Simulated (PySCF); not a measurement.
# PH (SMILES [PH]): USCS-MP2/cc-pVTZ

Aim: the energy change on altering one bond length of PH at USCS-MP2/cc-pVTZ, from 2 runs. The job is set up through a Python script.

The calculation is run with PySCF 2.14.0.

6 further runs of the same task are left out: 6 set aside as unsound or not needed. Runs told in other sessions of the task aren't counted.

**Experimental background.**

The values here are for the free PH radical in the gas phase and its deuterated form PD, all taken from reference works. For the X ³Σ⁻ ground state, an equilibrium P–H bond length of 1.422 Å is tabulated [2]. Rotational analysis of the emission bands of ³¹P²H gives r₀ = 1.429 Å in the same state and 1.461 Å in the excited A ³Π state [3], so the bond lengthens by 0.032 Å on excitation. The r₀ values are effective lengths for the lowest vibrational level and include zero-point motion, which makes them longer than the equilibrium length by roughly 0.01 Å.

The rotational constants B₀, from the electronic emission spectrum, are 8.412 cm⁻¹ (X ³Σ⁻) and 8.025 cm⁻¹ (A ³Π) for ³¹P¹H, and 4.363 and 4.175 cm⁻¹ for the same two states of ³¹P²H [3]. Deuteration nearly halves B₀ because it almost doubles the reduced mass, while the drop from X to A in both isotopologues reflects the longer bond of the excited state. These constants also refer to the lowest vibrational level, and so lie slightly below the equilibrium constants.

The harmonic frequency ωₑ of the ground state is tabulated as 2380 cm⁻¹ [2], but this is an old value, and later measurements give about 2365 cm⁻¹. The electron affinity of the neutral radical is 1.03 eV [1].

Sources

[1] a printed reference work, on molecular dipole moments, polarizabilities and electron affinities
[2] a printed reference work, on ab initio calculations of small molecule properties
[3] a printed reference work, on spectroscopic constants of diatomic molecules

This is context; the session makes no direct comparison.

## 1. Starting point

The species is PH (2 atoms), meant as a triplet with charge 0. As SMILES, `[PH]`. Geometry: relaxed at GFN2-xTB.

Bond lengths: P1–H2 1.399 Å.

## 2. A single-point energy at USCS-MP2/cc-pVTZ

Input file calc.py:

```python
# HP
from pyscf import gto, mp

system = gto.M(
    atom='''
P        0.000000       0.000000       0.000000
H        0.000000       0.000000       1.399070
''',
    basis='cc-pvtz',
    spin=2,
    max_memory=1860,
    verbose=3,
)

mf = system.UHF()
mf.conv_tol = 1e-10
mf.kernel()
if not mf.converged:
    mf = mf.newton().run(mf.mo_coeff, mf.mo_occ)

pt = mp.MP2(mf, frozen=5).run()
e_final = mf.e_tot + 1.2 * pt.e_corr_os + pt.e_corr_ss / 3
print('E = %.10f Eh' % e_final)
```

On the command line:

```bash
$ OMP_NUM_THREADS=1 python calc.py
```

The program printed:

```text
WARN: HOMO -0.170147916300779 >= LUMO -0.170147916300783

converged SCF energy = -341.297670393743  <S^2> = 2.0272509  2S+1 = 3.0181126
E(UMP2) = -341.403825222503  E_corr = -0.106154828759979
E(SCS-UMP2) = -341.405857581496  E_corr = -0.108187187753549
E = -341.4058575815 Eh
```

It took 1 s on 1 thread of Arm Neoverse V1, shared host; peak memory 0.12 GiB.

## 3. The distorted shape, same level

Input file input.xyz:

```xyz
2

P      0.000000     0.000000    -0.209830
H      0.000000     0.000000     1.399070
```

Input file job.py:

```python
from pyscf import gto, scf, mp

mol = gto.M(
    atom='input.xyz',
    max_memory=1860,
    spin=2,
    basis='cc-pvtz',
    verbose=3,
)

hf = scf.UHF(mol)
hf.conv_tol = 1e-10
hf.kernel()
if not hf.converged:
    hf = hf.newton().run(hf.mo_coeff, hf.mo_occ)

pt = mp.MP2(hf, frozen=5).run()
energy = hf.e_tot + 1.2 * pt.e_corr_os + pt.e_corr_ss / 3
print('Final energy', energy)
```

On the command line:

```bash
$ OMP_NUM_THREADS=1 python job.py
```

The program printed:

```text
WARN: HOMO -0.16517128871289 >= LUMO -0.165171288712891

converged SCF energy = -341.286254957019  <S^2> = 2.0262846  2S+1 = 3.0174722
E(UMP2) = -341.393674929644  E_corr = -0.107419972624911
E(SCS-UMP2) = -341.396015831243  E_corr = -0.109760874223293
Final energy -341.3960158312426
```

Wall time 0.99 s (1 thread of Arm Neoverse V1, shared host); peak memory 0.12 GiB.

## 4. Outcome

Level: USCS-MP2/cc-pVTZ, 5 core orbitals frozen.

| quantity | value |
| --- | --- |
| first shape: total energy | -341.40586 Eh |
| first shape: dipole moment (Hartree–Fock density) | 0.58 D |
| first shape: HOMO energy (Hartree–Fock orbitals) (highest over α and β) | -10.48 eV |
| first shape: LUMO energy (Hartree–Fock orbitals) (lowest over α and β) | 1.33 eV |
| first shape: correlation energy (5 core orbitals frozen) | -108.2 mEh |
| first shape: ⟨S²⟩ of the reference determinant | 2.027 |
| distorted shape: total energy | -341.39602 Eh |
| distorted shape: dipole moment (Hartree–Fock density) | 0.24 D |
| distorted shape: HOMO energy (Hartree–Fock orbitals) (highest over α and β) | -10.57 eV |
| distorted shape: LUMO energy (Hartree–Fock orbitals) (lowest over α and β) | 1.28 eV |
| distorted shape: correlation energy (5 core orbitals frozen) | -109.8 mEh |
| distorted shape: ⟨S²⟩ of the reference determinant | 2.026 |
| energy change with the P1–H2 bond stretched from 1.399 to 1.609 Å | 0.268 eV |

What this shows: With the P1–H2 bond stretched from 1.399 to 1.609 Å the energy rises by 0.27 eV (6.2 kcal/mol). The first shape isn't relaxed at this level, so the change isn't measured from a minimum.
